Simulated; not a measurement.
# PF₅: geometry at several levels

Aim: geometry at several levels, for PF₅, with the cost of each level.

Computed with an electronic-structure code (the levels named in each step, unless a step's input says otherwise).

## Step 1: The system as given

Bond lengths: F1–P2 1.589 Å, P2–F3 1.559 Å, P2–F4 1.559 Å, P2–F5 1.559 Å, P2–F6 1.589 Å. Angles: F1–P2–F3 90.0°, F1–P2–F4 90.0°, F1–P2–F5 90.0°, F1–P2–F6 180.0°, F3–P2–F4 120.0°, F3–P2–F5 120.0°, F3–P2–F6 90.0°, F4–P2–F5 120.0°, F4–P2–F6 90.0°, F5–P2–F6 90.0°.

Coordinates:

```xyz
6

F    -0.9424   -0.9427   -0.8646
P    -0.0001    0.0000    0.0001
F     1.2552   -0.7041   -0.6004
F    -0.6509   -0.5480    1.3068
F    -0.6046    1.2517   -0.7067
F     0.9424    0.9427    0.8646
```

## Step 2: A rough first relaxation, PBE-D4/def2-SVP

input.yaml reads:

```yaml
crystal:
  periodic: [false, false, false]
  atoms:
    - { symbol: F, position_ang: [-0.94239, -0.94271, -0.86455] }
    - { symbol: P, position_ang: [-5.0e-05, -1.0e-05, 6.0e-05] }
    - { symbol: F, position_ang: [1.25523, -0.70407, -0.60037] }
    - { symbol: F, position_ang: [-0.65088, -0.54801, 1.30683] }
    - { symbol: F, position_ang: [-0.60455, 1.25174, -0.7067] }
    - { symbol: F, position_ang: [0.94242, 0.94266, 0.86458] }
basis:
  gaussian: { orbitals: def2-SVP }
hamiltonian:
  xc: pbe
  dispersion: d4
relax:
  f_tol: 0.03
  max_steps: 200
```

On the command line:

```sh
$ dft run input.yaml --threads 2 --pin off --max-ram 5120MiB --backend cpu --events-out ev --progress --plain --runs-dir out
```

After this run come: Relaxation, HF/STO-3G; Relaxation, HF/6-31G*; Relaxation, LDA/def2-SVP; Relaxation, PBE-D4/def2-SVP; Relaxation, PBE0-D4/def2-TZVPP; Relaxation, MP2/def2-TZVPP.

Before running it: what results should come out? Wanted: F1–P2 at MP2/def2-TZVPP; P2–F3 at MP2/def2-TZVPP; P2–F4 at MP2/def2-TZVPP.

The runs gave:

```
               quantity    value
F1–P2 at MP2/def2-TZVPP  1.582 Å
P2–F3 at MP2/def2-TZVPP  1.542 Å
P2–F4 at MP2/def2-TZVPP  1.542 Å
```

In words: The F–P distance spreads over 0.055 Å, from HF/6-31G* (shortest) to HF/STO-3G.

**Sources of the measured values.**

Phosphorus pentafluoride is a trigonal bipyramidal molecule with two axial and three equatorial fluorine atoms; the values below are compiled ones for the gas. Gas electron diffraction gives P–F distances of $1.577\ \text{Å}$ for the axial bonds and $1.534\ \text{Å}$ for the equatorial bonds [6], a difference of $0.043\ \text{Å}$.

The vibrational fundamentals include $\nu_1 = 816\ \text{cm}^{-1}$ and $\nu_3 = 947\ \text{cm}^{-1}$ [1]. The average dipole polarizability in the ground state is $6.10 \times 10^{-24}\ \text{cm}^3$ [5]. Against a static calculation, vibrational averaging lengthens the diffraction distances slightly, anharmonicity lowers the stretching fundamentals by roughly 1%, and any vibrational part of the polarizability adds to the electronic part.

The $^{19}\text{F}$ NMR shift is $-72\ \text{ppm}$ relative to $\text{CFCl}_3$ [7]. Axial and equatorial fluorines exchange rapidly on the NMR timescale, so this shift is an average over both kinds of site.

For the standard enthalpy of formation of the gas from the elements, reference works give $-1594.4\ \text{kJ/mol}$ [4], $-1593\ \text{kJ/mol}$ [3] and an older value of $-1576.95\ \text{kJ/mol}$ [2]. The last is less negative than the first by $17.45\ \text{kJ/mol}$, which is close to the enthalpy difference between white and red phosphorus. The two figures may therefore refer to different forms of the element, and a calculated enthalpy should be compared with them only after the reference form has been matched.

Sources

[1] a printed reference work, on rotational constants, vibrational frequencies and rotation barriers of molecules
[2] a printed reference work, on standard thermochemical data of inorganic and organic substances
[3] a printed reference work, on group V pentafluorides as organic fluorinating agents
[4] a printed reference work, on standard thermochemical data of inorganic substances
[5] a printed reference work, on average electric dipole polarizabilities of molecules
[6] a printed reference work, on gas-phase molecular structures of inorganic molecules
[7] a printed reference work, on NMR chemical shifts and coupling constants of heteronuclei

Run times: 7 timed runs behind this (inputs of 6 atoms) took 2.7 to 64 s of wall time each (median 8.6 s), on 2 threads of Intel Xeon Platinum 8259CL (Skylake/Cascade Lake). For example: PBE-D4/def2-SVP relaxation, 6.4 s; LDA/def2-SVP relaxation, 8.5 s; PBE0-D4/def2-TZVPP relaxation, 26 s; MP2/def2-TZVPP relaxation, 64 s. This isn't a like-for-like benchmark. The hosts were shared with other jobs. The program was a development build.
